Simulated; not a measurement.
# SiC (6H silicon carbide): the structure under pressure, part 4 of 4

The task, for SiC (6H silicon carbide): follow the structure under pressure.

DFT r2SCAN, scalar-relativistic, plane waves, PAW. The steps go on from the part before.

### Step 5. Relaxing cell and atoms: 60 GPa

It takes the final geometry of step 4.

Contents of input.yaml:

```yaml
crystal:
  lattice:
    - [2.9430232931, 0.0, 0.0]
    - [-1.4715116465, 2.5487329357, 0.0]
    - [0.0, 0.0, 14.4323037723]
  atoms:
    - { symbol: Si, position: [0.0, 0.0, 3.12618e-05] }
    - { symbol: C, position: [0.0, 0.0, 0.1253041599] }
    - { symbol: Si, position: [0.3333333333, 0.6666666667, 0.1666296883] }
    - { symbol: C, position: [0.3333333333, 0.6666666667, 0.2916724174] }
    - { symbol: Si, position: [0.6666666667, 0.3333333333, 0.3331624505] }
    - { symbol: C, position: [0.6666666667, 0.3333333333, 0.4582000222] }
    - { symbol: Si, position: [0.0, 0.0, 0.5000312618] }
    - { symbol: C, position: [0.0, 0.0, 0.6253041599] }
    - { symbol: Si, position: [0.6666666667, 0.3333333333, 0.6666296883] }
    - { symbol: C, position: [0.6666666667, 0.3333333333, 0.7916724174] }
    - { symbol: Si, position: [0.3333333333, 0.6666666667, 0.8331624505] }
    - { symbol: C, position: [0.3333333333, 0.6666666667, 0.9582000222] }
scf:
  occupations: { method: fixed }
output:
  forces: true
  stress: true
  eigenvalues: true
  write_density: true
  write_potential: true
  elf: true
  volumetric_format: npy
hamiltonian:
  xc: r2scan
kpoints:
  mp_grid: { grid: [8, 8, 2] }
basis:
  ecutwfc: 600
relax:
  f_tol: 0.002
  max_steps: 60
  cell: { stress_tol: 0.05, p_target: 60.0 }
```

Run with:

```bash
> dft run input.yaml --threads 4 --pin off --max-ram 9216MiB --backend cpu --events-out ev --progress --plain --runs-dir out
```

Log:

```text
Warning: RAYON_NUM_THREADS=4 ignored (pool sized by the plan → 4); use --threads N
Engine: dft, x86_64-unknown-linux-gnu
Pseudopotentials: kind: paw
Pseudopotential: Si, paw, valence charge 4, recommended cutoff 500 eV (meta_gga), Si.paw
Pseudopotential: C, paw, valence charge 4, recommended cutoff 500 eV (meta_gga), C.paw
Functional definition: r2SCAN
  parameter k0 = 0.174
  parameter k1 = 0.065
  parameter a1 = 4.9479
  exchange = r2scan_x(k0 = k0, k1 = k1, a1 = a1)
  correlation = r2scan_c
Crystal: 12 atoms, lattice volume = 108.256 Å³
Basis set: ecut = 600 eV, 3591 PW (Γ), exchange–correlation on 96×96×480 points (64 copies of the dense FFT grid, shifted against one another)
Bands: 36, of which v1, the nominal top of the filled ones, is band 24 counted from 1 (23 counted from 0)
Symmetry: 12 space group operations
Space group: P63mc (ITA 186), of the structure as read, at distance tolerance 4.8e-5 Å
k-points: 20 of 128
Non-local potential: Si, projectors of the file, l = 0: 2, l = 1: 2, l = 2: 2
Non-local potential: C, projectors of the file, l = 0: 2, l = 1: 2, l = 2: 1
PAW form: soft (Blöchl's): semilocal exchange-correlation on the pseudo side does not see the compensation charge
PAW frozen core: Si, regenerated for the run's functional (the file was generated under x = pbe(κ = 0.804, μ = 0.2195149727645171), c = pbe(β = 0.06672455060314922))
PAW frozen core: C, regenerated for the run's functional (the file was generated under x = pbe(κ = 0.804, μ = 0.2195149727645171), c = pbe(β = 0.06672455060314922))
PAW one-centre angular grid: Si, 302 points (default); XC on 160 Gauss nodes
PAW one-centre angular grid: C, 302 points (default); XC on 239 of its mesh's 2573 points in the sphere
Initial density: superposition of atomic densities (neutral atoms: chi_scale 0, normalization atom), corrected by the library's trained network
Initial wavefunctions: pseudopotential atomic-orbital guess
Functional: x = r2scan, c = r2scan; τ floored in thin density (d = 2e-4 eV/Å³)
SCF iter   1: F=—  HF=-5345.900165 eV  |F-HF|=—  |Δ(HF+E_count)|=         —  Δρ=6.80e-3  dr2=4.35e-2  dr2_τ=1.73e0  ethr=1.77e-3  ⟨swp⟩=5.0  Hψ=3009  notcnv=0  defer=198
preconditioner: auto → none  [insulator: Δε(μ)=2.322 eV  Ē_g=13.899 eV  n_scr=10 (ndim 8)  ℏωp=24.7 eV  f_vac=0.000  ε∞_Penn≈4.2]
SCF iter   2: F=—  HF=-5346.250282 eV  |F-HF|=—  |Δ(HF+E_count)|=   3.50e-1  Δρ=4.66e-3  dr2=1.29e-2  dr2_τ=4.52e-4  ethr=9.06e-5  ⟨swp⟩=3.0  Hψ=1444  notcnv=0  defer=200
SCF iter   3: F=—  HF=-5346.253307 eV  |F-HF|=—  |Δ(HF+E_count)|=   3.02e-3  Δρ=1.35e-3  dr2=8.98e-3  dr2_τ=2.31e-4  ethr=2.70e-5  ⟨swp⟩=3.1  Hψ=1071  notcnv=0  defer=200
SCF iter   4: F=—  HF=-5346.251447 eV  |F-HF|=—  |Δ(HF+E_count)|=   1.86e-3  Δρ=5.41e-4  dr2=1.50e-3  dr2_τ=5.67e-5  ethr=1.87e-5  ⟨swp⟩=3.0  Hψ=985  notcnv=0  defer=200
SCF iter   5: F=—  HF=-5346.251120 eV  |F-HF|=—  |Δ(HF+E_count)|=   3.27e-4  Δρ=1.61e-4  dr2=8.43e-5  dr2_τ=1.38e-6  ethr=3.13e-6  ⟨swp⟩=2.1  Hψ=868  notcnv=0  defer=200
SCF iter   6: F=—  HF=-5346.251112 eV  |F-HF|=—  |Δ(HF+E_count)|=   8.59e-6  Δρ=4.45e-5  dr2=2.09e-6  dr2_τ=4.54e-8  ethr=1.76e-7  ⟨swp⟩=2.1  Hψ=967  notcnv=0  defer=167
SCF iter   7: F=—  HF=-5346.251112 eV  |F-HF|=—  |Δ(HF+E_count)|=   6.85e-7  Δρ=1.45e-5  dr2=5.96e-7  dr2_τ=1.28e-8  ethr=4.35e-9  ⟨swp⟩=2.5  Hψ=1091  notcnv=0  defer=167
SCF iter   8: F=-5346.251112 eV  HF=-5346.251112 eV  |F-HF|=5.47e-9  |Δ(HF+E_count)|=   1.13e-7  Δρ=8.28e-6  dr2=4.28e-8  dr2_τ=1.41e-9  ethr=2.08e-10  ⟨swp⟩=17.4  Hψ=6793  notcnv=0
SCF 1 converged in 8 iterations: F = -5346.251112 eV  dr2 = 4.28e-8
relax step   1: F+E_penalty+E_count = -5346.25111225 eV  Δ(F+E_penalty+E_count) = +0.000e0 eV  max|allowed force component| = 1.670e-3 eV/Å  Δτ_max = 0.0000 Å  P = +39.987 GPa  Ω = 108.256 Å³  (8 SCF iters, dr2 threshold 1.00e-7 eV, accepted)
Crystal: 12 atoms, lattice volume = 104.665 Å³
Basis set: ecut = 600 eV, 3471 PW (Γ), exchange–correlation on 96×96×480 points (64 copies of the dense FFT grid, shifted against one another)
Initial density: handed on by an earlier stage of this run
Initial wavefunctions: those handed on with the density
iter 1 solved again at ethr=2.11e-4 eV; its pass at ethr=3.10e-3 eV (dr2=1.01e-1 eV) is discarded
SCF iter   1: F=—  HF=-5345.211278 eV  |F-HF|=—  |Δ(HF+E_count)|=         —  Δρ=9.25e-3  dr2=1.01e-1  dr2_τ=3.31e-2  ethr=2.11e-4  ⟨swp⟩=1.0  Hψ=2669  notcnv=0  defer=182
preconditioner: auto → none  [insulator: Δε(μ)=2.438 eV  Ē_g=14.174 eV  n_scr=10 (ndim 8)  ℏωp=25.1 eV  f_vac=0.000  ε∞_Penn≈4.1]
SCF iter   2: F=—  HF=-5345.210690 eV  |F-HF|=—  |Δ(HF+E_count)|=   5.89e-4  Δρ=1.55e-3  dr2=2.00e-3  dr2_τ=2.00e-3  ethr=2.11e-4  ⟨swp⟩=2.0  Hψ=1083  notcnv=0  defer=200
SCF iter   3: F=—  HF=-5345.211577 eV  |F-HF|=—  |Δ(HF+E_count)|=   8.88e-4  Δρ=6.79e-4  dr2=3.57e-4  dr2_τ=1.51e-5  ethr=4.17e-6  ⟨swp⟩=2.9  Hψ=991  notcnv=0  defer=200
SCF iter   4: F=—  HF=-5345.211699 eV  |F-HF|=—  |Δ(HF+E_count)|=   1.22e-4  Δρ=1.95e-4  dr2=1.69e-4  dr2_τ=3.34e-6  ethr=7.44e-7  ⟨swp⟩=2.4  Hψ=1043  notcnv=0  defer=200
SCF iter   5: F=—  HF=-5345.211657 eV  |F-HF|=—  |Δ(HF+E_count)|=   4.16e-5  Δρ=7.76e-5  dr2=3.63e-6  dr2_τ=2.34e-7  ethr=3.53e-7  ⟨swp⟩=2.0  Hψ=878  notcnv=0  defer=199
SCF iter   6: F=—  HF=-5345.211658 eV  |F-HF|=—  |Δ(HF+E_count)|=   7.11e-7  Δρ=3.56e-5  dr2=1.46e-6  dr2_τ=7.32e-8  ethr=2.50e-9  ⟨swp⟩=20.0  Hψ=7485  notcnv=0
SCF iter   7: F=-5345.211658 eV  HF=-5345.211658 eV  |F-HF|=7.31e-8  |Δ(HF+E_count)|=   3.66e-7  Δρ=9.95e-6  dr2=1.18e-7  dr2_τ=1.08e-9  ethr=2.50e-9  ⟨swp⟩=9.6  Hψ=4468  notcnv=0
SCF 2 converged in 7 iterations: F = -5345.211658 eV  dr2 = 1.18e-7
relax step   2: F+E_penalty+E_count = -5345.21165755 eV  Δ(F+E_penalty+E_count) = +1.039e0 eV  max|allowed force component| = 1.376e-2 eV/Å  Δτ_max = 0.0001 Å  P = +53.194 GPa  Ω = 104.665 Å³  energy of the carried Pulay correction = +1.425e-3 eV  (7 SCF iters, dr2 threshold 1.20e-6 eV, accepted)
Crystal: 12 atoms, lattice volume = 102.905 Å³
Basis set: ecut = 600 eV, 3411 PW (Γ), exchange–correlation on 96×96×480 points (64 copies of the dense FFT grid, shifted against one another)
iter 1 solved again at ethr=5.94e-5 eV; its pass at ethr=3.10e-3 eV (dr2=2.85e-2 eV) is discarded
SCF iter   1: F=—  HF=-5344.589329 eV  |F-HF|=—  |Δ(HF+E_count)|=         —  Δρ=4.76e-3  dr2=2.61e-2  dr2_τ=8.64e-3  ethr=5.94e-5  ⟨swp⟩=1.1  Hψ=2299  notcnv=0  defer=196
preconditioner: auto → none  [insulator: Δε(μ)=2.407 eV  Ē_g=14.281 eV  n_scr=10 (ndim 8)  ℏωp=25.4 eV  f_vac=0.000  ε∞_Penn≈4.2]
SCF iter   2: F=—  HF=-5344.588838 eV  |F-HF|=—  |Δ(HF+E_count)|=   4.91e-4  Δρ=7.98e-4  dr2=5.48e-4  dr2_τ=4.76e-4  ethr=5.44e-5  ⟨swp⟩=2.0  Hψ=1061  notcnv=0  defer=200
SCF iter   3: F=—  HF=-5344.589075 eV  |F-HF|=—  |Δ(HF+E_count)|=   2.37e-4  Δρ=3.42e-4  dr2=8.64e-5  dr2_τ=3.88e-6  ethr=1.14e-6  ⟨swp⟩=2.9  Hψ=1053  notcnv=0  defer=200
SCF iter   4: F=—  HF=-5344.589106 eV  |F-HF|=—  |Δ(HF+E_count)|=   3.13e-5  Δρ=1.18e-4  dr2=6.74e-5  dr2_τ=1.24e-6  ethr=1.80e-7  ⟨swp⟩=2.2  Hψ=1024  notcnv=0  defer=200
SCF iter   5: F=-5344.589090 eV  HF=-5344.589090 eV  |F-HF|=1.37e-7  |Δ(HF+E_count)|=   1.65e-5  Δρ=3.90e-5  dr2=8.71e-7  dr2_τ=5.92e-8  ethr=2.50e-9  ⟨swp⟩=18.1  Hψ=7644  notcnv=0
SCF 3 converged in 5 iterations: F = -5344.589090 eV  dr2 = 8.71e-7
relax step   3: F+E_penalty+E_count = -5344.58908986 eV  Δ(F+E_penalty+E_count) = +6.226e-1 eV  max|allowed force component| = 6.893e-3 eV/Å  Δτ_max = 0.0005 Å  P = +60.403 GPa  Ω = 102.905 Å³  energy of the carried Pulay correction = +2.152e-3 eV  (5 SCF iters, dr2 threshold 1.20e-6 eV, accepted)
[... 7 lines left out ...]
relax step   4: F+E_penalty+E_count = -5344.62542929 eV  Δ(F+E_penalty+E_count) = -3.634e-2 eV  max|allowed force component| = 3.200e-3 eV/Å  Δτ_max = 0.0001 Å  P = +59.989 GPa  Ω = 103.002 Å³  energy of the carried Pulay correction = +2.111e-3 eV  (3 SCF iters, dr2 threshold 4.61e-7 eV, accepted)
[... 9 lines left out ...]
relax step   5: F+E_penalty+E_count = -5344.62444206 eV  Δ(F+E_penalty+E_count) = +9.872e-4 eV  max|allowed force component| = 4.025e-4 eV/Å  Δτ_max = 0.0001 Å  P = +60.000 GPa  Ω = 102.999 Å³  energy of the carried Pulay correction = +2.112e-3 eV  (5 SCF iters, accepted)
Initial wavefunctions: pseudopotential atomic-orbital guess (no wavefunctions were taken with the density)
iter 1 solved again at ethr=7.58e-8 eV; its pass at ethr=3.10e-3 eV (dr2=3.64e-5 eV) is discarded
SCF iter   1: F=—  HF=-5344.622346 eV  |F-HF|=—  |Δ(HF+E_count)|=         —  Δρ=8.33e-5  dr2=5.33e-7  dr2_τ=4.52e-6  ethr=7.58e-8  ⟨swp⟩=4.0  Hψ=4976  notcnv=0  defer=200
preconditioner: auto → none  [insulator: Δε(μ)=2.373 eV  Ē_g=14.291 eV  n_scr=10 (ndim 8)  ℏωp=25.3 eV  f_vac=0.000  ε∞_Penn≈4.1]
SCF iter   2: F=—  HF=-5344.622367 eV  |F-HF|=—  |Δ(HF+E_count)|=   2.06e-5  Δρ=4.27e-5  dr2=1.40e-7  dr2_τ=2.01e-7  ethr=1.11e-9  ⟨swp⟩=2.0  Hψ=1057  notcnv=0  defer=195
SCF iter   3: F=—  HF=-5344.622368 eV  |F-HF|=—  |Δ(HF+E_count)|=   1.63e-6  Δρ=3.33e-6  dr2=1.35e-8  dr2_τ=1.51e-9  ethr=2.93e-10  ⟨swp⟩=2.0  Hψ=1057  notcnv=0  defer=195
SCF iter   4: F=—  HF=-5344.622368 eV  |F-HF|=—  |Δ(HF+E_count)|=  6.51e-10  Δρ=1.05e-6  dr2=1.44e-9  dr2_τ=8.04e-11  ethr=2.80e-11  ⟨swp⟩=2.2  Hψ=1087  notcnv=0  defer=195
SCF iter   5: F=—  HF=-5344.622368 eV  |F-HF|=—  |Δ(HF+E_count)|=  4.34e-10  Δρ=6.61e-7  dr2=2.73e-10  dr2_τ=2.15e-11  ethr=2.99e-12  ⟨swp⟩=2.1  Hψ=905  notcnv=0  defer=195
SCF iter   6: F=-5344.622368 eV  HF=-5344.622368 eV  |F-HF|=5.18e-11  |Δ(HF+E_count)|=  2.33e-10  Δρ=1.25e-7  dr2=1.12e-11  dr2_τ=5.54e-12  ethr=1.00e-12  ⟨swp⟩=17.2  Hψ=5587  notcnv=0
SCF 6 converged in 6 iterations: F = -5344.622368 eV  dr2 = 1.12e-11
relax step   6: F+E_penalty+E_count = -5344.62236825 eV  Δ(F+E_penalty+E_count) = +2.074e-3 eV  max|allowed force component| = 4.251e-4 eV/Å  Δτ_max = 0.0000 Å  P = +60.000 GPa  Ω = 102.999 Å³  stress off target by 1.23e-3 GPa  SCF on the basis re-selected at this cell (its energy is not comparable with the rows above)  (6 SCF iters)
basis re-selected at this cell: Δ(F+E_penalty+E_count) = +2.074e-3 eV, ΔP = +0.000 GPa vs the last step (what re-selecting the basis moved, of the pressure what is left beyond the Pulay correction that the steps carried, after the strain that the cell walked since its last selection, with what the two solves' SCF thresholds leave and, on support functions, any second-order correction that the steps lacked; it is no measure of the basis error at this ecutwfc). This SCF's stress stands 1.23e-3 GPa from its target on what of the cell is left free (relax.cell.stress_tol is 5.00e-2 GPa) and its largest allowed force component is 4.25e-4 eV/Å (relax.f_tol is 2.00e-3 eV/Å): within both
SCF converged after 6 iterations
Free energy (F): -5344.622368 eV
Harris-Foulkes:  -5344.622368 eV  (|F-HF|=5.18e-11)
Internal energy: -5344.622368 eV  (E = F + TS)
E sigma→0 (E₀):  -5344.622368 eV
Fermi energy:    11.916412 eV
--- Per-component energies (eV) ---
  E_band       = 248.664201
  E_kinetic    = 883.818704
  E_local      = -558.606214  (includes V_loc(G=0)·N_el)
  E_nonlocal   = 320.157450
  E_hartree    = 186.125462
  E_xc         = -630.456016
  E_vxc        = -742.464776  (∫ρ·V_xc dr)
  E_paw        = -3727.472822  (= ΣΔE_a)
  E_vpaw       = -61.078542  (= ΣTr[D̂ρ^β])
  E_aug_tail   = 0.000018  (compensation charges beyond the density's cutoff)
  E_vtau       = 34.586629  (kinetic-family band-sum trace: ∫τ·v_τ [+ j·A + Jᵃ·Aᵃ] dr)
  E_ewald      = -1817.581711
  E_core_change = -0.607240  (= ΣΔE_core)
  E_smearing   = -0.000000  (= −TS)
  E_closure    = -0.000000  (closes the sum)
  Σ components = -5344.622368   (vs F -5344.622368, Δ=0.00e0)
--- Forces (eV/Å), atoms counted from 1 ---
  atom   1  Si     0.00000000     0.00000000     0.00023602
  atom   2  C     -0.00000000     0.00000000    -0.00042227
  atom   3  Si    -0.00000000    -0.00000000     0.00001435
  atom   4  C      0.00000000     0.00000000     0.00021034
  atom   5  Si    -0.00000000    -0.00000000    -0.00013204
  atom   6  C      0.00000000     0.00000000     0.00011036
  atom   7  Si    -0.00000000    -0.00000000     0.00023602
  atom   8  C      0.00000000     0.00000000    -0.00042227
  atom   9  Si     0.00000000     0.00000000     0.00001435
  atom  10  C     -0.00000000    -0.00000000     0.00021034
  atom  11  Si     0.00000000     0.00000000    -0.00013204
  atom  12  C     -0.00000000    -0.00000000     0.00011036
  max |Σ_I F_I| component: 3.35e-5 eV/Å
--- Stress (GPa, compression-positive) ---
       60.000373       0.000000       0.000000
        0.000000      60.000373       0.000000
        0.000000       0.000000      59.998767
  P = ⅓ Tr σ = 59.9998 GPa (599.998 kbar)
--- Band table (eV; the first three rows and the last of 20) ---
  k-point 0: bands = ["-5.8897", "-5.2679", "-5.2174", "-3.4143", "-3.3809", "-1.5020", "1.9379", "4.8035", "4.8533", "9.2489", "9.2898", "10.6665", "10.6665", "10.8626", "10.8626", "11.0061", "11.0061", "11.5035", "11.5035", "11.5960", "11.5960", "11.8931", "11.9164", "11.9164", "19.4666", "19.6123", "20.1020", "20.4329", "20.4329", "20.5630", "20.7863", "20.7863", "20.9445", "21.0558", "21.1346", "21.1346"]
  k-point 1: bands = ["-5.7271", "-5.7271", "-4.4525", "-4.4525", "-2.2100", "-2.2100", "2.8993", "2.8993", "7.0469", "7.0469", "10.7307", "10.7307", "10.7307", "10.7307", "11.1126", "11.1126", "11.2303", "11.2303", "11.2303", "11.2303", "11.8146", "11.8146", "11.8146", "11.8146", "19.5265", "19.5265", "20.3041", "20.3041", "20.5481", "20.5481", "20.5481", "20.5481", "21.1392", "21.1392", "21.2915", "21.2915"]
  k-point 2: bands = ["-5.5657", "-4.9488", "-4.8971", "-3.1115", "-3.0775", "-1.2362", "2.2498", "5.0208", "5.0730", "8.9880", "9.1047", "9.1577", "9.6190", "9.6965", "10.0814", "10.4036", "10.4899", "10.5154", "10.5950", "10.9879", "11.2712", "11.3264", "11.7167", "11.8146", "18.5693", "19.0369", "19.2155", "19.9298", "20.4250", "20.7935", "21.0186", "21.2684", "21.3475", "21.3811", "21.5269", "21.5975"]
  k-point 19: bands = ["-0.8176", "-0.8176", "-0.4059", "-0.4059", "0.0436", "0.0436", "3.1303", "3.1303", "3.9262", "3.9262", "4.3567", "4.3567", "5.4116", "5.4116", "5.8801", "5.8801", "7.0171", "7.0171", "8.1046", "8.1046", "8.8765", "8.8765", "9.6867", "9.6867", "16.1401", "16.1401", "17.0410", "17.0410", "19.0506", "19.0506", "20.4392", "20.4392", "21.9928", "21.9928", "22.9405", "22.9405"]
--- Relaxed structure (5 steps of the walk, 5 accepted, 1 SCFs on fresh bases) ---
  F+E_penalty+E_count = -5344.62236825 eV   max|allowed force component| = 4.251e-4 eV/Å   (the final SCF, on the basis selected at the relaxed cell)
  cell:  # Å, volume = 102.9993 Å³
    - [2.894926277214514, -2.83956540394036e-11, 2.0614131556826644e-33]
    - [-1.4474631385826655, 2.507079698165079, 6.790029019304588e-35]
    - [1.0108972271226683e-32, 6.220906013062573e-33, 14.191513780384543]
  atoms:
    - { symbol: Si, position: [-3.554047408833504e-34, -6.380977854253582e-34, 4.988721862390446e-5] }
    - { symbol: C, position: [-5.9173823416377705e-33, -8.446399633407288e-33, 0.1253156742109366] }
    - { symbol: Si, position: [0.33333333333333326, 0.6666666666666665, 0.16659124437785056] }
    - { symbol: C, position: [0.33333333333333326, 0.6666666666666665, 0.29167294013373] }
    - { symbol: Si, position: [0.6666666666666667, 0.3333333333333333, 0.33314694827189706] }
    - { symbol: C, position: [0.6666666666666667, 0.3333333333333333, 0.4582233058869621] }
    - { symbol: Si, position: [5.679963215268676e-34, 7.724341613059403e-34, 0.500049887218624] }
    - { symbol: C, position: [5.983786200470363e-33, 8.026598458788745e-33, 0.6253156742109367] }
    - { symbol: Si, position: [0.6666666666666667, 0.3333333333333333, 0.6665912443778507] }
    - { symbol: C, position: [0.6666666666666667, 0.3333333333333333, 0.7916729401337302] }
    - { symbol: Si, position: [0.33333333333333326, 0.6666666666666665, 0.8331469482718971] }
    - { symbol: C, position: [0.33333333333333326, 0.6666666666666665, 0.9582233058869619] }
```

It took 31 s on 4 threads of Intel Xeon Platinum 8259CL at 2.50GHz (Skylake/Cascade Lake), shared host; peak memory 0.76 GiB.

The steps of the relaxation:

| step | E - E(step 1) (eV/cell) | largest force component (eV/Å) | pressure (GPa) | volume (Å³) |
| --- | --- | --- | --- | --- |
| 1 | 0.0000 | 0.0017 | 39.99 | 108.26 |
| 2 | 1.0395 | 0.0138 | 53.19 | 104.66 |
| 3 | 1.6620 | 0.0069 | 60.40 | 102.91 |
| 4 | 1.6257 | 0.0032 | 59.99 | 103.00 |
| 5 | 1.6267 | 0.0004 | 60.00 | 103.00 |
| 6 | 1.6287 | 0.0004 | 60.00 | 103.00 |

Step 1 is the start. Step 6 repeats the geometry before it on a plane-wave basis chosen anew for that cell, so its energy need not be comparable with the rows above.

«Before» is this run's own start.

|  | before | after | change |
| --- | --- | --- | --- |
| a (Å) | 2.943 | 2.895 | -1.6 % |
| b (Å) | 2.943 | 2.895 | -1.6 % |
| c (Å) | 14.432 | 14.192 | -1.7 % |
| volume (Å³/atom) | 9.02 | 8.58 | -4.9 % |
| shortest distance (Å) | 1.801 | 1.771 | -1.7 % |
| space group (0.01 Å) | P6_3mc | P6_3mc | same |

The run keeps the 12 symmetry operations of the start, so it could not have lowered the symmetry.

Density in a lattice plane of the grid's cell (edges 2.89 and 14.19 Å, at 0.000 of the third edge), which holds Si and C.

Ten even steps from '0' (0.05 e/Å³) to '9' (1.91 e/Å³):
```
112221
001110
001210
003530
001210
111111
973137
962026
320002
012221
112221
001110
001210
003530
001210
111111
873137
962026
320002
012221
```
Columns run along the first of these edges and rows up along the second, over one cell in 6 and 20 even steps from the bottom left corner. Atoms in the plane (fractional): Si at (1.00, 0.00), C at (1.00, 0.13), Si at (0.00, 0.50), C at (0.00, 0.63).

ELF in the same plane.

Ten even steps from '0' (0.02) to '9' (0.91):
```
158785
013431
015751
028982
005750
443234
389398
476267
972027
428782
158785
013431
015751
028982
005750
443234
389398
476267
972027
528782
```
Columns run along the first of these edges and rows up along the second, over one cell in 6 and 20 even steps from the bottom left corner. Atoms in the plane (fractional): Si at (1.00, 0.00), C at (1.00, 0.13), Si at (0.00, 0.50), C at (0.00, 0.63).

Both are smooth fields of the valence electrons: close to the nuclei they are not physical.

Maxima of ELF outside the ion cores: 0.93 on the Si–C line, 0.9 Å from Si.

### Step 6. The runs side by side

This closing draws on all 4 parts.

```
step  volume (Å³/atom)  pressure (GPa)  energy above the lowest (meV/atom)  gap on the mesh (eV)  time
   2             10.33             0.0                                 0.0                  2.39  32 s
   3              9.58            20.0                                44.2                  2.38  30 s
   4              9.02            40.0                               146.7                  2.38  25 s
   5              8.58            60.0                               282.4                  2.37  31 s
```

| quantity | value |
| --- | --- |
| relaxed cell, step 2 | a = 3.078 Å, b = 3.078 Å, c = 15.106 Å, α = 90.00°, β = 90.00°, γ = 120.00° |

**Reading.** From 20 to 60 GPa the volume falls by 10.4 %, and the gap on the mesh goes from 2.38 eV to 2.37 eV. The space group stays P6_3mc, which the runs' symmetry holds. Measured lattice constant a of SiC: 3.0806 Å (300 K; a printed reference work, textbook). This calculation gives 3.078 Å (-0.1 %). A measured lattice constant c of SiC is 15.1173 Å (300 K; a printed reference work, textbook); the calculated 15.106 Å misses it by -0.1 %. That is the cell relaxed with r2SCAN, without thermal expansion or zero-point motion.

The gaps are Kohn-Sham values of a semilocal functional, not quasiparticle or optical gaps. Such gaps usually fall short of the measured ones.
